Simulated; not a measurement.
# MgH2: relaxing cell and atoms and phonons, part 2 of 2

Aim: for MgH2, 2 runs in a chain (relaxing cell and atoms and phonons).

DFT PBE, scalar-relativistic, plane waves, PAW. Earlier steps stand in the parts before.

## 3. Phonons

It takes the final geometry of step 2.

input.yaml reads:

```yaml
crystal:
  lattice:
    - [4.5163197799, 0.0, 0.0]
    - [0.0, 4.5163197799, 0.0]
    - [0.0, 0.0, 3.0132633742]
  atoms:
    - { symbol: Mg, position: [0.0, 0.0, 0.0] }
    - { symbol: Mg, position: [0.5, 0.5, 0.5] }
    - { symbol: H, position: [0.3043930731, 0.3043930731, 0.0] }
    - { symbol: H, position: [0.6956069269, 0.6956069269, 0.0] }
    - { symbol: H, position: [0.1956069269, 0.8043930731, 0.5] }
    - { symbol: H, position: [0.8043930731, 0.1956069269, 0.5] }
scf:
  occupations: { method: gaussian, width: 0.02 }
output:
  forces: true
  stress: true
  eigenvalues: true
kpoints:
  mp_grid: { grid: [6, 6, 10] }
hamiltonian:
  xc: pbe
phonons:
  method: dfpt
  qmesh: [2, 2, 3]
  dielectric: true
  temperatures: { t_max: 700, t_step: 50 }
```

Launch:

```bash
$ dft run input.yaml --threads 4 --pin off --max-ram 14336MiB --backend cpu --events-out ev --progress --plain --runs-dir out
```

What it wrote:

```text
Warning: phonons.dielectric: true without phonons.rigid_motions: the static dielectric tensor ε⁰ will be withheld (ε∞, Z* and the rows of modes are given); for a crystal or a slab, whose only rigid motions are the translations, set phonons.rigid_motions: translations
Warning: the 6x6x10 k mesh does not hold 8 of the 12 requested q, among them q = (0, 0, 0.3333333333333333) of phonons.qmesh (the mesh's divisions times q: (0, 0, 3.333333333333333)), which it misses, and the deck smears. If the converged state has partly filled bands (fractional occupations, or a band filled at one k or k + q and empty at another: a metal; a gapped crystal whose smearing reaches a band edge, as Fermi-Dirac does for a gap under about twenty widths; or one whose k mesh leaves the Fermi level beyond a band edge at some k + q) the run will refuse this, after the SCF or at the pair pass of the first q whose k + q partners show such bands. For such a state the DFPT dynamical matrix is right only where every k + q is again a mesh point; elsewhere the standard formula can be wrong by tens of per cent, either way, and no printed residual shows it. A denser mesh that still misses q, a wider smearing or a smaller q is no way out. Set kpoints.mp_grid.grid to [6, 6, 9] or [6, 6, 12] (the nearest of its shape that hold every requested q), or request only what the mesh holds: a phonons.qmesh that divides it on every axis, and phonons.qpoints at whole multiples of one over its divisions, as fractions or to nine digits, the zone centre as exact zeros. A gapped crystal also runs, where the solve resolves each spin channel's highest filled band from its lowest empty one, once each channel fills one whole number of bands, its own, at every k and k + q: narrow scf.occupations.width, sample the band edges or, without spin polarisation, set scf.occupations.method: fixed. (Under kpoints.mp_grid.kspacing, state the divisions in grid instead.)
Warning: the 6x6x10 k mesh does not hold 8 of the 12 requested q, among them q = (0, 0, 0.3333333333333333) of phonons.qmesh (the mesh's divisions times q: (0, 0, 3.333333333333333)), which it misses. Where each spin channel of the converged state fills one whole number of bands, its own, at every k and k + q (a gapped crystal under scf.occupations.method: fixed, without spin polarisation, is such a state), the run solves such a q all the same, unless at one of those points the solve does not resolve a channel's highest filled band from its lowest empty one, which the run refuses. Under fixed, such a level at k + q alone can be filled evenly and the q solved. (A deck that smears also gets another warning, for the case where the state has partly filled bands and the run refuses instead; the finer mesh named there holds every requested q in both cases.) The frequencies at such a q can be far from converged at a cutoff and a k mesh at which those at every q on the mesh look sound, and no residual printed for that q shows it. By this code's own reading, close to the zone centre a longitudinal mode feels the field of what the charges at that q miss their sum rule by, which dies only as the k mesh converges (phonons.dielectric: true does not show it: what its charges miss the rule by is not the k mesh's). Close to the zone centre an acoustic frequency is small, so that the error which scf.convergence.dr2_threshold leaves can be large beside it, whatever the k mesh. On a coarse k mesh these two do not account for the whole error. At q on the mesh, agreement between cutoffs or with finite displacements says nothing of such a q. Set kpoints.mp_grid.grid to [6, 6, 12] (the nearest finer one of its shape that holds every requested q; a coarser one that holds them is less converged in the k mesh), or request only what the mesh holds: a phonons.qmesh that divides it on every axis, and phonons.qpoints at whole multiples of one over its divisions, as fractions or to nine digits, the zone centre as exact zeros. Or, where the run solves it, keep q and converge basis.ecutwfc and the k mesh at this q itself; a dispersion between mesh points is phonons.qpath's, interpolated from a phonons.qmesh that the k mesh holds. (Under kpoints.mp_grid.kspacing, state the divisions in grid instead.) On the mesh or off it, a q close to the zone centre keeps the error that scf.convergence.dr2_threshold leaves: see that key's entry in the input reference.
Warning: RAYON_NUM_THREADS=4 ignored (pool sized by the plan → 4); use --threads N
[... 9 set-up lines as earlier in the session ...]
Crystal: 6 atoms, lattice volume = 61.462 Å³
Basis set: ecut = 420 eV (smoothed over ±3.0 %; plane waves to 437.0 eV, density to 1747.9 eV), 1259 PW (Γ), exchange–correlation on 64×64×48 points (8 copies of the dense FFT grid, shifted against one another)
Bands: 18, of which v1, the nominal top of the filled ones, is band 12 counted from 1 (11 counted from 0)
[... 1 set-up line as earlier in the session ...]
k-points: 184 of 360 (irreducible under 1 space group operation, time reversal used)
[... 8 set-up lines as earlier in the session ...]
SCF iter   1: F=—  HF=-3912.186184 eV  |F-HF|=—  |Δ(HF+E_count)|=         —  Δρ=4.63e-4  dr2=5.79e-5  ethr=1.77e-3  ⟨swp⟩=6.0  Hψ=16793  notcnv=0
preconditioner: auto → none  [insulator: Δε(μ)=3.805 eV  Ē_g=10.057 eV  σ=0.020 eV  W_gap=1.00  n_scr=10 (ndim 8)  ℏωp=13.4 eV  f_vac=0.000  D(μ)=0.00/eV (n_scr^D=0)  ε∞_Penn≈2.8]
SCF iter   2: F=—  HF=-3912.185734 eV  |F-HF|=—  |Δ(HF+E_count)|=   4.50e-4  Δρ=2.38e-4  dr2=1.18e-5  ethr=2.41e-7  ⟨swp⟩=2.7  Hψ=7275  notcnv=0  defer=58
SCF iter   3: F=—  HF=-3912.185771 eV  |F-HF|=—  |Δ(HF+E_count)|=   3.68e-5  Δρ=1.04e-4  dr2=2.14e-6  ethr=4.92e-8  ⟨swp⟩=2.0  Hψ=4867  notcnv=0  defer=58
SCF iter   4: F=—  HF=-3912.185788 eV  |F-HF|=—  |Δ(HF+E_count)|=   1.74e-5  Δρ=1.95e-5  dr2=8.15e-8  ethr=8.91e-9  ⟨swp⟩=2.0  Hψ=5194  notcnv=0  defer=58
SCF iter   5: F=—  HF=-3912.185788 eV  |F-HF|=—  |Δ(HF+E_count)|=   1.34e-7  Δρ=1.28e-6  dr2=4.97e-10  ethr=3.39e-10  ⟨swp⟩=2.0  Hψ=5194  notcnv=0  defer=58
SCF iter   6: F=-3912.185788 eV  HF=-3912.185788 eV  |F-HF|=9.55e-12  |Δ(HF+E_count)|=  9.22e-10  Δρ=2.53e-7  dr2=1.41e-11  ethr=1.00e-12  ⟨swp⟩=8.8  Hψ=16344  notcnv=0
SCF 1 converged in 6 iterations: F = -3912.185788 eV  dr2 = 1.41e-11
DFPT response loops at Γ: preconditioner auto → none (the input reference at scf.mixing.eps_inf says where Resta's filter doesn't serve); β = 0.50; Broyden in place of MSR1
── the response to a field inside a basis, on 6×6×10 k-points: an SCF that follows is theirs, and a resumed run solves both again ──
Bands: 13, of which v1, the nominal top of the filled ones, is band 12 counted from 1 (11 counted from 0)
k-points: 30 of 360
[... 2 set-up lines as earlier in the session ...]
Eigensolver: Dense (30 Hₖ)
SCF iter   1: F=—  HF=-3912.000913 eV  |F-HF|=—  |Δ(HF+E_count)|=         —  Δρ=8.39e-4  dr2=2.86e-4  ethr=1.00e-1
preconditioner: auto → none  [insulator: Δε(μ)=3.846 eV  Ē_g=7.520 eV  σ=0.020 eV  W_gap=1.00  n_scr=10 (ndim 8)  ℏωp=13.4 eV  f_vac=0.000  D(μ)=0.00/eV (n_scr^D=0)  ε∞_Penn≈4.2]
SCF iter   2: F=—  HF=-3912.000987 eV  |F-HF|=—  |Δ(HF+E_count)|=   7.36e-5  Δρ=3.50e-4  dr2=4.42e-5  ethr=1.19e-6
SCF iter   3: F=—  HF=-3912.001023 eV  |F-HF|=—  |Δ(HF+E_count)|=   3.61e-5  Δρ=3.14e-5  dr2=1.63e-7  ethr=1.84e-7
SCF iter   4: F=-3912.001024 eV  HF=-3912.001024 eV  |F-HF|=5.20e-9  |Δ(HF+E_count)|=   7.70e-7  Δρ=3.17e-6  dr2=2.16e-9  ethr=6.78e-10
SCF 1 converged in 4 iterations: F = -3912.001024 eV  dr2 = 2.16e-9
DFPT response loops at Γ: mixed as the last ones told, above
phonons.qmesh, q = [0.0000, 0.0000, 0.3333]: solved on the whole k mesh, with every displacement of the atoms that it solves, because it does not carry the k mesh onto itself
NSCF: frozen V_eff on 720 k-points
DFPT response loops at q = (0, 0, 0.3333333333333333) (fractional): mixed as the last ones told, above
NSCF: frozen V_eff on 60 k-points
NSCF: frozen V_eff on 240 k-points
DFPT response loops at q = (0, -0.5, 0) (fractional): preconditioner auto → Resta (q_TF=auto, 2.333 Å⁻¹)  ε∞=4.0 (no band partly filled); β = 1.00, the filter's whole step (`scf.mixing.beta` (0.50) is not read by the response loops at its default; to damp them type it under 1.00, their step now; it binds the ground state too); Broyden in place of MSR1
phonons.qmesh, q = [0.0000, -0.5000, 0.3333]: solved on the whole k mesh, with every displacement of the atoms that it solves, because it does not carry the k mesh onto itself
NSCF: frozen V_eff on 720 k-points
DFPT response loops at q = (0, -0.5, 0.3333333333333333) (fractional): mixed as the last ones told, above
NSCF: frozen V_eff on 240 k-points
DFPT response loops at q = (-0.5, -0.5, 0) (fractional): mixed as the last ones told, above
phonons.qmesh, q = [-0.5000, -0.5000, 0.3333]: solved on the whole k mesh, with every displacement of the atoms that it solves, because it does not carry the k mesh onto itself
NSCF: frozen V_eff on 720 k-points
DFPT response loops at q = (-0.5, -0.5, 0.3333333333333333) (fractional): preconditioner auto → none (the input reference at scf.mixing.eps_inf says where Resta's filter doesn't serve); β = 0.50; Broyden in place of MSR1
SCF converged after 6 iterations
Free energy (F): -3912.185788 eV
Harris-Foulkes:  -3912.185788 eV  (|F-HF|=9.55e-12)
Internal energy: -3912.185788 eV  (E = F + TS)
E sigma→0 (E₀):  -3912.185788 eV
Fermi energy:    3.707629 eV
--- Per-component energies (eV) ---
  E_band       = -752.552418
  E_kinetic    = 207.872800
  E_local      = -3452.505481  (includes V_loc(G=0)·N_el)
  E_nonlocal   = 195.977792
  E_hartree    = 1238.481614
  E_xc         = -95.045421
  E_vxc        = -122.665584  (∫ρ·V_xc dr)
  E_paw        = -586.654848  (= ΣΔE_a)
  E_vpaw       = -58.191025  (= ΣTr[D̂ρ^β])
  E_aug_tail   = -0.003976  (compensation charges beyond the density's cutoff)
  E_ewald      = -1420.308269
  E_smearing   = -0.000000  (= −TS)
  E_closure    = -0.000000  (closes the sum)
  Σ components = -3912.185788   (vs F -3912.185788, Δ=0.00e0)
--- Forces (eV/Å), atoms counted from 1 ---
  atom   1  Mg     0.00000000    -0.00000000    -0.00000000
  atom   2  Mg    -0.00000000    -0.00000000    -0.00000000
  atom   3  H      0.00054286     0.00054286     0.00000000
  atom   4  H     -0.00054286    -0.00054286     0.00000000
  atom   5  H     -0.00054286     0.00054286    -0.00000000
  atom   6  H      0.00054286    -0.00054286    -0.00000000
  max |Σ_I F_I| component: 2.01e-29 eV/Å
--- Stress (GPa, compression-positive) ---
        0.016771      -0.000000       0.000000
       -0.000000       0.016771       0.000000
        0.000000       0.000000      -0.004245
  P = ⅓ Tr σ = 0.0098 GPa (0.098 kbar)
  Under the smooth cutoff the Pulay correction holds only the density cutoff's part. Without it: P = 0.0098 GPa
--- Band table (eV; the first three rows and the last of 184) ---
  k-point 0: bands = ["-71.7831", "-71.7822", "-38.5508", "-38.5508", "-38.5311", "-38.5311", "-38.5122", "-38.5097", "-4.6121", "0.3603", "0.3603", "1.3654", "6.5423", "6.8207", "10.9519", "10.9519", "12.7744", "13.1056"]
  k-point 1: bands = ["-71.7829", "-71.7820", "-38.5503", "-38.5503", "-38.5310", "-38.5310", "-38.5154", "-38.5130", "-4.4616", "0.4600", "0.4600", "1.3718", "6.7071", "6.8859", "11.0433", "11.0433", "11.1418", "12.6495"]
  k-point 2: bands = ["-71.7822", "-71.7815", "-38.5490", "-38.5490", "-38.5305", "-38.5305", "-38.5237", "-38.5217", "-4.0152", "0.7427", "0.7427", "1.2933", "6.9619", "7.2017", "9.6381", "11.1227", "11.1227", "12.0612"]
  k-point 183: bands = ["-71.7804", "-71.7804", "-38.5458", "-38.5458", "-38.5448", "-38.5448", "-38.5294", "-38.5294", "-0.0634", "-0.0634", "0.8710", "0.8710", "5.6674", "5.6674", "5.9994", "5.9994", "14.8102", "14.8102"]
--- Phonons (Γ-DFPT): 4 representative perturbations + reference, on 184 of 360 k-points (Σ response iterations 14) ---
  k mesh reduced under 1 symmetry operation, with k and −k counted as one. Each operation leaves every solved perturbation unchanged. A smaller set is not considered because the run solves the response to a homogeneous field
  ASR residual: 2.806e-4 → 0.000e0 eV/Å²; symmetrization residual: 2.166e-7 eV/Å²
  ASR residual per site (eV/Å²): 2.81e-4 2.81e-4 2.06e-5 2.06e-5 2.06e-5 2.06e-5
  Γ frequencies (cm⁻¹): 0.00 0.00 0.00 182.79 289.74 296.98 296.98 519.26 519.26 784.25 850.46 963.13 963.13 1107.53 1175.00 1175.00 1275.06 1464.10
  ε∞ (high-frequency dielectric tensor):
        3.956333    -0.000000     0.000000
       -0.000000     3.956333     0.000000
        0.000000     0.000000     4.008606
  ε⁰ (static dielectric tensor): not given — the deck does not say what the cell's rigid motions are, and on a molecule in a box or a wire the rigid rotations would enter the sum over the modes at Γ. For a crystal or a slab, whose only rigid motions are the translations, set phonons.rigid_motions: translations.
  Born effective charges Z* (e; rows j = field, columns β = displacement):
    site 0:
         1.87593    0.13348   -0.00000
         0.13348    1.87593   -0.00000
        -0.00000   -0.00000    1.97479
    site 1:
         1.87593   -0.13348   -0.00000
        -0.13348    1.87593    0.00000
        -0.00000    0.00000    1.97479
    site 2:
        -0.93796   -0.22470    0.00000
        -0.22470   -0.93796    0.00000
         0.00000    0.00000   -0.98739
    site 3:
        -0.93796   -0.22470    0.00000
        -0.22470   -0.93796    0.00000
         0.00000    0.00000   -0.98739
    site 4:
        -0.93796    0.22470    0.00000
         0.22470   -0.93796    0.00000
         0.00000    0.00000   -0.98739
    site 5:
        -0.93796    0.22470    0.00000
         0.22470   -0.93796    0.00000
         0.00000    0.00000   -0.98739
  Z* charge neutrality: 3.064e-2 e pre-enforcement
  solved inside a basis spanned on kpoints, on 6×6×10 k-points, its susceptibility summed on 10×10×14: ε∞ is read to err by 2.9e-2, Z* by 2.4e-2 e (field_mesh: kpoints solves on kpoints); Z* is corrected for what the basis lacks
  optical modes at Γ without the LO–TO term, one row a degenerate level:
      ω (cm⁻¹)  modes    IR ((D/Å)²/amu)
        182.79      1             0.0000
        289.74      1             0.0000
        296.98      2             0.2823
        519.26      2            97.6663
        784.25      1             0.0000
        850.46      1            96.6606
        963.13      2             0.0000
       1107.53      1             0.0000
       1175.00      2            85.8134
       1275.06      1             0.0000
       1464.10      1             0.0000
  optical modes at Γ + LO–TO along q̂ = [1.0000, 0.0000, 0.0000]:
      ω (cm⁻¹)  modes    IR ((D/Å)²/amu)
        182.79      1             0.0000
        289.74      1             0.0000
        296.98      1             0.1411
        297.55      1             0.0105
        519.26      1            48.8332
        750.61      1            20.6110
        784.25      1             0.0000
        850.46      1            96.6606
        963.13      2             0.0000
       1107.53      1             0.0000
       1175.00      1            42.9067
       1275.06      1             0.0000
       1375.65      1            71.2594
       1464.10      1             0.0000
  optical modes at Γ + LO–TO along q̂ = [0.0000, 1.0000, 0.0000]:
      ω (cm⁻¹)  modes    IR ((D/Å)²/amu)
        182.79      1             0.0000
        289.74      1             0.0000
        296.98      1             0.1411
        297.55      1             0.0105
        519.26      1            48.8332
        750.61      1            20.6110
        784.25      1             0.0000
        850.46      1            96.6606
        963.13      2             0.0000
       1107.53      1             0.0000
       1175.00      1            42.9067
       1275.06      1             0.0000
       1375.65      1            71.2594
       1464.10      1             0.0000
  optical modes at Γ + LO–TO along q̂ = [0.0000, 0.0000, 1.0000]:
      ω (cm⁻¹)  modes    IR ((D/Å)²/amu)
        182.79      1             0.0000
        289.74      1             0.0000
        296.98      2             0.2823
        519.26      2            97.6663
        784.25      1             0.0000
        963.13      2             0.0000
       1107.53      1             0.0000
       1175.00      2            85.8134
       1249.02      1            96.6606
       1275.06      1             0.0000
       1464.10      1             0.0000
--- Phonons (arbitrary-q DFPT): 6 irreducible q on the 2×2×3 mesh ---
  q = [0.0000, 0.0000, 0.0000] (star 1, of the zone-centre solve; hermiticity 7.16e-8, symmetrization 9.56e-9): -0.00 -0.00 0.00 182.79 289.74 296.98 296.98 519.26 519.26 784.25 850.46 963.13 963.13 1107.53 1175.00 1175.00 1275.06 1464.10
  q = [0.0000, 0.0000, 0.3333] (star 2, 6 solved perturbations on 360 of 360 k-point pairs, because it does not carry the k mesh onto itself; hermiticity 5.84e-8, symmetrization 8.81e-8): 135.72 135.72 239.38 239.38 296.97 322.70 471.12 581.60 581.60 699.27 1045.16 1045.16 1145.24 1160.47 1160.47 1211.26 1322.27 1413.92
  q = [0.0000, -0.5000, 0.0000] (star 2, 6 solved perturbations on 120 of 360 k-point pairs; hermiticity 1.46e-7, symmetrization 7.32e-8): 145.78 145.78 193.50 193.50 222.60 222.60 482.67 482.67 754.88 754.88 903.43 903.43 1041.57 1041.57 1205.48 1205.48 1434.99 1434.99
  q = [0.0000, -0.5000, 0.3333] (star 4, 6 solved perturbations on 360 of 360 k-point pairs, because it does not carry the k mesh onto itself; hermiticity 6.80e-8, symmetrization 1.49e-7): 170.64 170.64 191.18 191.18 337.75 337.75 528.79 528.79 637.46 637.46 995.28 995.28 1069.67 1069.67 1249.10 1249.10 1388.09 1388.09
  q = [-0.5000, -0.5000, 0.0000] (star 1, 4 solved perturbations in 396 linear systems a pass and spin channel, the states on 120 of 360 k-point pairs; hermiticity 8.67e-8, symmetrization 4.06e-8): 105.79 105.79 151.11 151.11 271.37 271.37 569.81 569.81 709.00 709.00 945.55 945.55 997.12 997.12 1179.41 1179.41 1433.79 1433.79
  q = [-0.5000, -0.5000, 0.3333] (star 2, 6 solved perturbations on 360 of 360 k-point pairs, because it does not carry the k mesh onto itself; hermiticity 4.88e-8, symmetrization 8.75e-8): 135.02 135.02 236.22 236.22 319.79 319.79 564.48 564.48 592.78 592.78 1038.13 1038.13 1081.16 1081.16 1173.99 1173.99 1409.85 1409.85
  sum rule: each row above includes the acoustic sum rule's correction from the zone centre's row sums; it moved no ω² by more than (2.91 cm⁻¹)²
  mesh force constants: q→R imaginary residual 1.35e-16; ASR residual 2.806e-4 → 0.000e0 eV/Å²; symmetrization residual 7.105e-15 eV/Å²
  density of states and harmonic sums: on the 14×14×21 q-mesh, interpolated from the force constants of a 2×2×3 supercell (with the dipole–dipole term)
  largest difference from the sums on the solved wave vectors: F 2.39e-2 eV, S 5.74e-5 and C_V 2.02e-5 eV/K
  zero-point energy: 0.805555 eV/cell   skipped modes (ω ≤ 0): 3   left out of the sums: 4.05e-5 of the cell's modes: C_V's classical limit lies that fraction below 3 k_B per atom; for a crystal, a wire or a layer, F and S can be off by more, and a phonons.interpolated_qmesh denser along its periods is the remedy for the sampling
```

Run time: 1.9 min. Hardware: 4 threads of Intel Xeon 6975P-C (Granite Rapids), shared host; peak memory 1.1 GiB.

Harmonic thermodynamics from phthermo.tsv, per atom:

```tsv
T (K)	F_vib (meV)	S (k_B)	C_V (k_B)
0	134.3	0.00	0.00
50	134.2	0.05	0.15
100	133.6	0.27	0.52
150	131.8	0.54	0.80
200	128.9	0.80	1.03
250	125.0	1.05	1.24
300	119.9	1.29	1.44
350	113.8	1.53	1.62
400	106.7	1.76	1.79
450	98.7	1.98	1.93
500	89.7	2.19	2.06
550	79.9	2.39	2.17
600	69.2	2.58	2.26
650	57.6	2.77	2.34
700	45.4	2.94	2.41
```

## 4. The runs side by side

What follows sums up all 2 parts.

| step | volume (Å³/atom) | pressure (GPa) | energy (eV) | gap on the mesh (eV) | time |
| --- | --- | --- | --- | --- | --- |
| 2 | 10.24 | 0.0 | -3912.186 | 3.81 | 2.6 s |

```
                                                quantity                                                                      value
                                    relaxed cell, step 2  a = 4.516 Å, b = 4.516 Å, c = 3.013 Å, α = 90.00°, β = 90.00°, γ = 90.00°
highest frequency on the q mesh (Γ without the LO field)                                                                  1464 cm⁻¹
                                       zero-point energy                                                             134.3 meV/atom
                                      S and C_V at 300 K                                                     1.29 and 1.44 k_B/atom
```

What this shows: No mode on the given mesh is imaginary. At 300 K the heat capacity has reached 48 % of the Dulong–Petit value: stiff, high modes are still partly frozen out. Measured lattice constant a of MgH2: 4.5198 Å (a printed reference work, monograph). This calculation gives 4.516 Å (-0.1 %). Against the measured lattice constant c of MgH2, 3.025 Å (a printed reference work, monograph), the calculated 3.013 Å is off by -0.4 %. That is the cell relaxed with PBE, without thermal expansion or zero-point motion.

The gaps are Kohn-Sham values of a semilocal functional, not quasiparticle or optical gaps. Such gaps usually fall short of the measured ones.
